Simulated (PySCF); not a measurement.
**SOF2: a look at the electrons**

For SOF2, the scripts below pull one bond apart with RHF, UHF and CASSCF, compute its lowest excited states, analyse its density (charges, bond critical points, surface potential) and see where an electron leaves and enters.

Program: PySCF 2.14.0. Level of theory: levels as typed in each script, gas phase, geometry from GFN2-xTB. These are calculated values, not measurements.

## Step 1: The starting structure

SMILES `O=S(F)F`, 4 atoms, charge 0, spin multiplicity 1.

Bond lengths: O1–S2 1.410 Å, S2–F3 1.670 Å, S2–F4 1.669 Å. Angles: O1–S2–F3 106.9°, O1–S2–F4 107.0°, F3–S2–F4 91.9°.

As a file:

```mol
F2OS
  3D, bonds by distance, orders not assigned

  4  3  0  0  0  0  0  0  0  0999 V2000
   -1.3734   -0.0134    0.3741 O   0  0
   -0.2009   -0.0025   -0.4086 S   0  0
    0.7764    1.2084    0.1967 F   0  0
    0.8016   -1.1921    0.1972 F   0  0
  1  2  8  0
  2  3  8  0
  2  4  8  0
M  END
```

## Step 2: Stretching a bond (6-311+g**)

File input.py:

```python
import numpy as np
from pyscf import gto, scf, mcscf

mol = gto.M(atom='''
O     -1.37338    -0.01342     0.37412
S     -0.20094    -0.00248    -0.40860
F      0.77644     1.20839     0.19669
F      0.80157    -1.19205     0.19716
''', basis='6-311+g**', charge=0, spin=0, verbose=4)
# stretch the bond between atoms 2 and 4, from long to short, fragments rigid
a, b, move = 1, 3, [3]
xyz = mol.atom_coords(unit='Angstrom')
u = xyz[b] - xyz[a]
r0 = np.linalg.norm(u)
rows, last, dm_u = [], None, None
for r in [4.54, 3.56, 2.92, 2.51, 2.19, 1.94, 1.78, 1.62, 1.49]:
    new = xyz.copy()
    new[move] += u / r0 * (r - r0)
    m = mol.set_geom_(new, unit='Angstrom', inplace=False)
    rhf = scf.RHF(m).density_fit(auxbasis='def2-universal-jkfit').run()
    uhf = scf.UHF(m).density_fit(auxbasis='def2-universal-jkfit').newton()
    if dm_u is None:
        c = rhf.mo_coeff
        h = m.nelectron // 2 - 1
        ca, cb = c.copy(), c.copy()
        ca[:, h], cb[:, h] = (c[:, h] + c[:, h + 1]) / 2**.5, (c[:, h] - c[:, h + 1]) / 2**.5
        dm_u = np.array([x[:, :h + 1] @ x[:, :h + 1].T for x in (ca, cb)])
    uhf.kernel(dm0=dm_u)
    for _ in range(3):
        c, _, stable, _ = uhf.stability(return_status=True)
        if stable:
            break
        uhf.kernel(c, uhf.mo_occ)
    dm_u = uhf.make_rdm1()
    mc = mcscf.CASSCF(rhf, 2, 2)
    mc.natorb = True
    mc.fix_spin_(ss=0)
    guess = mcscf.addons.make_natural_orbitals(uhf)[1] if last is None else mcscf.project_init_guess(mc, last.mo_coeff, last.mol)
    mc.kernel(guess)
    last = mc
    act = slice(mc.ncore, mc.ncore + mc.ncas)
    print('r %.3f  RHF %.6f  UHF %.6f  <S^2> %.3f  CASSCF %.6f  occupations' % (r, rhf.e_tot, uhf.e_tot, uhf.spin_square()[0], mc.e_tot), mc.mo_occ[act].round(4))
    rows.append((new, rhf.e_tot, uhf.e_tot, uhf.spin_square()[0], mc.e_tot, mc.mo_occ[act], mc.mo_coeff[:, act], dm_u[0] - dm_u[1], rhf.converged and uhf.converged and mc.converged))
    np.savez('result.npz', **{k: [row[i] for row in rows] for i, k in enumerate('xyz rhf uhf s2 cas occ c spin ok'.split())})
```

The run is started by

```sh
$ OMP_NUM_THREADS=1 python input.py
```

## Step 4: Excited states (wB97X/cc-pvtz)

File input.py:

```python
import numpy as np
from pyscf import gto, scf, dft, tdscf
from pyscf.scf import atom_ks, atom_hf
from scipy.linalg import block_diag

def solve(mol, dm0=None, hcore=None):
    mf = (dft.UKS if mol.spin else dft.RKS)(mol, xc='wb97x')
    mf.grids.level = 3
    mf = mf.density_fit(auxbasis='def2-universal-jkfit')
    mf.conv_tol, mf.max_cycle = 1e-8, 80
    if hcore is not None:
        mf.get_hcore = lambda *args: hcore
    mf.kernel(dm0)
    if not mf.converged:
        mf = mf.newton().run(mf.mo_coeff, mf.mo_occ, max_cycle=30)
    assert mf.converged, 'SCF not converged'
    return mf

mol = gto.M(atom='''
O     -1.37338    -0.01342     0.37412
S     -0.20094    -0.00248    -0.40860
F      0.77644     1.20839     0.19669
F      0.80157    -1.19205     0.19716
''', basis='cc-pvtz', charge=0, spin=0, verbose=4)
mf = solve(mol)
td = mf.TDDFT()
td.nstates, td.singlet, td.conv_tol = 5, True, 1e-5
td.kernel()
td.analyze()
x, y = np.array([p[0] for p in td.xy]), np.array([p[1] + 0 * p[0] for p in td.xy])
f, mu = td.oscillator_strength(), td.transition_dipole()
nto = [td.get_nto(state=i + 1, verbose=4) for i in range(len(td.e))]
# spherically averaged free atoms, for the promolecule
atm = atom_ks.get_atm_nrks(mol, xc='wb97x')
pro = block_diag(*[(atm[a[0]][2] * atm[a[0]][3]) @ atm[a[0]][2].T for a in mol._atom])
np.savez('result.npz', e=td.e, f=f, ok=td.converged, w=[n[0] for n in nto], nto=[n[1] for n in nto], x=x, y=y, c=mf.mo_coeff, occ=mf.mo_occ, eps=mf.mo_energy, pro=pro, mu=mu)
```

## Step 6: Density, bond paths and surface potential (LDA (SVWN)/def2-tzvp)

File input.py:

```python
import numpy as np
from pyscf import gto, scf, dft
from pyscf.scf import atom_ks, atom_hf
from scipy.linalg import block_diag

def solve(mol, dm0=None, hcore=None):
    mf = (dft.UKS if mol.spin else dft.RKS)(mol, xc='svwn')
    mf.grids.level = 3
    mf = mf.density_fit(auxbasis='def2-universal-jkfit')
    mf.conv_tol, mf.max_cycle = 1e-8, 80
    if hcore is not None:
        mf.get_hcore = lambda *args: hcore
    mf.kernel(dm0)
    if not mf.converged:
        mf = mf.newton().run(mf.mo_coeff, mf.mo_occ, max_cycle=30)
    assert mf.converged, 'SCF not converged'
    return mf

mol = gto.M(atom='''
O     -1.37338    -0.01342     0.37412
S     -0.20094    -0.00248    -0.40860
F      0.77644     1.20839     0.19669
F      0.80157    -1.19205     0.19716
''', basis='def2-tzvp', charge=0, spin=0, verbose=4)
mf = solve(mol)
mf.analyze()
# spherically averaged free atoms, for the promolecule
atm = atom_ks.get_atm_nrks(mol, xc='svwn')
pro = block_diag(*[(atm[a[0]][2] * atm[a[0]][3]) @ atm[a[0]][2].T for a in mol._atom])
np.savez('result.npz', e=mf.e_tot, c=mf.mo_coeff, occ=mf.mo_occ, eps=mf.mo_energy, pro=pro, dip=mf.dip_moment(verbose=0), s2=mf.spin_square()[0])
```

## Step 8: Removing and adding an electron (M06-2X/def2-tzvp)

File input.py:

```python
import numpy as np
from pyscf import gto, scf, dft
from pyscf.scf import atom_ks, atom_hf
from scipy.linalg import block_diag

def solve(mol, dm0=None, hcore=None):
    mf = (dft.UKS if mol.spin else dft.RKS)(mol, xc='m062x')
    mf.grids.level = 3
    mf = mf.density_fit(auxbasis='def2-universal-jkfit')
    mf.conv_tol, mf.max_cycle = 1e-8, 80
    if hcore is not None:
        mf.get_hcore = lambda *args: hcore
    mf.kernel(dm0)
    if not mf.converged:
        mf = mf.newton().run(mf.mo_coeff, mf.mo_occ, max_cycle=30)
    assert mf.converged, 'SCF not converged'
    return mf

mol = gto.M(atom='''
O     -1.37338    -0.01342     0.37412
S     -0.20094    -0.00248    -0.40860
F      0.77644     1.20839     0.19669
F      0.80157    -1.19205     0.19716
''', basis='def2-tzvp', charge=0, spin=0, verbose=4)
mf = solve(mol)
out = dict(e0=mf.e_tot, dm0=mf.make_rdm1(), c=mf.mo_coeff, occ=mf.mo_occ, eps=mf.mo_energy)
for name, dq, spin in [('cation', 1, 1), ('anion', -1, 1)]:
    ion = mol.copy().set(charge=mol.charge + dq, spin=spin).build()
    mi = solve(ion)
    if spin and dq > 0 and mol.nao < 130:
        c, _, stable, _ = mi.stability(return_status=True)
        if not stable:
            mi = solve(ion, mi.make_rdm1(c, mi.mo_occ))
    print(name, 'vertical energy change / eV', (mi.e_tot - mf.e_tot) * 27.211386)
    out.update({'e_' + name: mi.e_tot, 'dm_' + name: mi.make_rdm1(), 's2_' + name: mi.spin_square()[0], 'eps_' + name: mi.mo_energy, 'occ_' + name: mi.mo_occ})
# spherically averaged free atoms, for the promolecule
atm = atom_ks.get_atm_nrks(mol, xc='m062x')
pro = block_diag(*[(atm[a[0]][2] * atm[a[0]][3]) @ atm[a[0]][2].T for a in mol._atom])
np.savez('result.npz', pro=pro, **out)
```

(Steps that only read results are left out.)

What does the calculation give? Wanted: lowest singlet excitation; dipole moment; HOMO, LUMO; vertical ionisation energy; vertical electron affinity.

As calculated:

| quantity | value |
| --- | --- |
| cost of the stretch to 4.5 Å, CASSCF and RHF (6-311+g**) | 2.5 and 7.2 eV |
| lowest singlet excitation (wB97X/cc-pvtz) | 6.57 eV |
| dipole moment (LDA (SVWN)/def2-tzvp) | 1.65 D |
| HOMO, LUMO (LDA (SVWN)/def2-tzvp) | -8.71, -3.11 eV |
| vertical ionisation energy (M06-2X/def2-tzvp) | 13.03 eV |
| vertical electron affinity (M06-2X/def2-tzvp) | -0.69 eV |

**Reading.** RHF rises too steeply at long distance, since it keeps both electrons in one orbital and so mixes in ionic fragments. At LDA (SVWN)/def2-tzvp: The highest Hirshfeld charge is on S2 (+0.47 e), the lowest on O1 (−0.20 e). Against the measured dipole moment of F2OS, 1.63 D (a printed reference work, data compilation), the calculated 1.65 D is off by +0.02 D. The geometry is from GFN2-xTB, and vibration is left out. The ionisation energy from two SCF runs, 13.03 eV, lies 1.5 eV above −ε(HOMO) = 11.56 eV of the same level, M06-2X/def2-tzvp, since self-interaction lifts this functional's HOMO. The geometry was not optimised at these levels.

**Sources of the measured values.**

Rotational spectroscopy of the gas gives, in the A-reduction, $A = 8614.8$ MHz, $B = 8356.95$ MHz and $C = 4952.94$ MHz, as compiled in a reference work [4]. These constants include vibrational averaging, which usually leaves them a few tenths of a percent below those of the static equilibrium structure. That difference far exceeds the last digits quoted, so a calculation without vibrational corrections should not be judged by them.

The molecule is pyramidal, with sulfur at the apex. Compiled bond lengths are $141.2$ pm for S–O [1] and $1.585 \pm 0.005$ Å for S–F [2]. The F–S–O angle is $106.8^\circ$ [1] and the F–S–F angle $92.8 \pm 1^\circ$ [2]. A rigid molecule built from these four values, with the most abundant isotopes, reproduces the three rotational constants to roughly $0.1\,\%$. This shows that the figures are mutually consistent, but not that they are independent.

The total dipole moment is $1.63$ D, also a compiled value [3]. By symmetry it lies in the mirror plane that contains the S–O bond.

The F 1s binding energy depends most on an outside calibration. Gas-phase photoelectron spectroscopy with Mg K$\alpha$ radiation puts it at $693.6$ eV, on a scale where F 1s of CHF$_3$ lies at $694.4$ eV [5]. Any revision of that reference moves the value equally. A Hartree–Fock orbital energy omits the relaxation around the core hole and so overestimates the binding energy.

Sources

[1] a printed reference work, on bond angles and electron pair repulsion in molecules
[2] a printed reference work, on bond lengths and angles of inorganic molecules
[3] a printed reference work, on dielectric and dipole properties of inorganic substances
[4] a printed reference work, on rotational and centrifugal distortion constants of asymmetric rotors
[5] a printed reference work, on fluorine core-level binding energies from photoelectron spectroscopy

A printed reference work, data compilation reports, for the gas of F2OS: dipole moment 1.63 D.

Timing: 4 timed runs behind this (inputs of 4 atoms) took 4.5 s to 2.2 min of wall time each, on one thread of Intel Xeon 6975P-C (Granite Rapids). The hosts were shared with other jobs, which can slow a run.
